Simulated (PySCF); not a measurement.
**GeO (SMILES [O]=[Ge]): r2SCAN/cc-pVTZ**

What is the vertical ionisation energy of GeO at r2SCAN/cc-pVTZ? The job is set up through a Python script.

The results are computed with PySCF 2.14.0.

9 further runs of the same task are left out: 3 that didn't finish, 6 set aside as unsound or not needed.

**Experimental background.**

Germanium monoxide is a closed-shell diatomic with ten valence electrons, isovalent with CO and SiO, and it has a short, strong and polar multiple bond.

The equilibrium Ge–O distance in the X ¹Σ⁺ ground state, compiled from spectroscopy, is 1.625 Å [2]. Two other reference works give 1.651 Å [3] and 1.650 Å [4] for the gaseous molecule. These are old values, too long by about 0.03 Å, and the shorter distance is the one to set beside a computed equilibrium geometry.

The harmonic wavenumber ωₑ of the ground state is 986.49 cm⁻¹, also a compiled spectroscopic value [2]. The observed stretching fundamental of ⁷⁴Ge¹⁶O in an inert gas matrix is 973 cm⁻¹ [5]. The two are different quantities: anharmonicity lowers the fundamental by roughly 9 cm⁻¹, and the matrix can shift it further. A harmonic calculation therefore belongs beside ωₑ.

For the strength of the bond, reference works give 669 kJ/mol [6] and, in an older compilation, a dissociation energy of 6.89 eV [7]; on a common scale they differ by about 4 kJ/mol. Both are somewhat higher than the later accepted value of roughly 660 kJ/mol. The polarity of the bond appears in a total dipole moment of 3.282 D for the gaseous molecule [1].

The compiled standard entropy of the gas, 219.91 J/(mol K) [8], is an old value, lower than later tables by about 4 J/(mol K).

Sources

[1] a printed reference work, on electric dipole moments of small molecules
[2] a printed reference work, on spectroscopic constants of ground-state diatomic molecules
[3] a printed reference work, on bond energies and lengths of gaseous monoxides
[4] a printed reference work, on bond properties of heteronuclear diatomic molecules
[5] a printed reference work, on vibrational frequencies of diatomic molecules and radicals
[6] a printed reference work, on melting points, boiling points and bond dissociation energies
[7] a printed reference work, on electron affinities and diatomic molecule dissociation energies
[8] a printed reference work, on germanium electrode potentials and thermodynamic data

This is context; the session makes no direct comparison.

## Step 1: Starting point

GeO has 2 atoms, charge 0, and is taken as a singlet. SMILES: `[O]=[Ge]`. Geometry: relaxed at PBE0-D4/def2-TZVP.

Bond lengths: O1–Ge2 1.623 Å.

## Step 2: The energy at r2SCAN/cc-pVTZ

Input file start.xyz:

```xyz
2
GeO
O      0.000000     0.000000    -0.023040
Ge     0.000000     0.000000     1.599530
```

Input file job.py:

```python
from pyscf import gto, dft

mol = gto.M(
    atom='start.xyz',
    charge=0,
    max_memory=1860,
    verbose=3,
    basis='cc-pvtz',
)

mf = dft.RKS(mol)
mf.xc = 'r2scan'
mf.grids.level = 5
mf.conv_tol = 1e-10
mf.kernel()
if not mf.converged:
    mf = mf.newton().run(mf.mo_coeff, mf.mo_occ)

e_final = mf.e_tot
print('E(%s) = %.9f' % ('R2SCAN', e_final))
```

The run is started by

```bash
$ OMP_NUM_THREADS=1 python job.py
```

The log of the run:

```text
converged SCF energy = -2152.25097422377
E(R2SCAN) = -2152.250974224
```

Wall time 12 s (1 thread of Arm Neoverse V1, shared host); peak memory 0.37 GiB.

## Step 3: The doublet cation at the same level

Input file job.py:

```python
from pyscf import gto, dft

molecule = gto.Mole()
molecule.atom = 'O -0.000000 -0.000000 -0.023040; Ge 0.000000 0.000000 1.599530'
molecule.max_memory = 1860
molecule.charge = 1
molecule.basis = 'cc-pvtz'
molecule.verbose = 3
molecule.spin = 1
molecule.build()

ks = dft.UKS(molecule)
ks.xc = 'r2scan'
ks.conv_tol = 1e-10
ks.grids.level = 5
ks.kernel()
if not ks.converged:
    ks = ks.newton().run(ks.mo_coeff, ks.mo_occ)

etot = ks.e_tot
print(f'total energy: {etot:.8f} hartree')
```

The run is started by

```bash
$ OMP_NUM_THREADS=1 python job.py
```

The log of the run:

```text
WARN: HOMO -0.315966856293235 >= LUMO -0.315966856293233

converged SCF energy = -2151.84580809462  <S^2> = 0.76333431  2S+1 = 2.0132902
total energy: -2151.84580809 hartree
```

Run time: 23 s. Hardware: 1 thread of Arm Neoverse V1, shared host; peak memory 0.38 GiB.

## Step 4: Results

Level: r2SCAN/cc-pVTZ.

```
                                          quantity           value
                         singlet GeO: total energy  -2152.25097 Eh
                        singlet GeO: dipole moment          3.00 D
                          singlet GeO: HOMO energy        -7.47 eV
                          singlet GeO: LUMO energy        -2.70 eV
                        singlet GeO: HOMO–LUMO gap         4.77 eV
                      doublet cation: total energy  -2151.84581 Eh
doublet cation: HOMO energy (highest over α and β)       -16.02 eV
 doublet cation: LUMO energy (lowest over α and β)       -14.46 eV
                              doublet cation: ⟨S²⟩           0.763
vertical ionisation energy (to the doublet cation)       11.025 eV
```

The vertical ionisation energy comes to 11.03 eV (1064 kJ/mol). The negative HOMO energy of the first species, 7.47 eV, lies 3.55 eV below that difference.
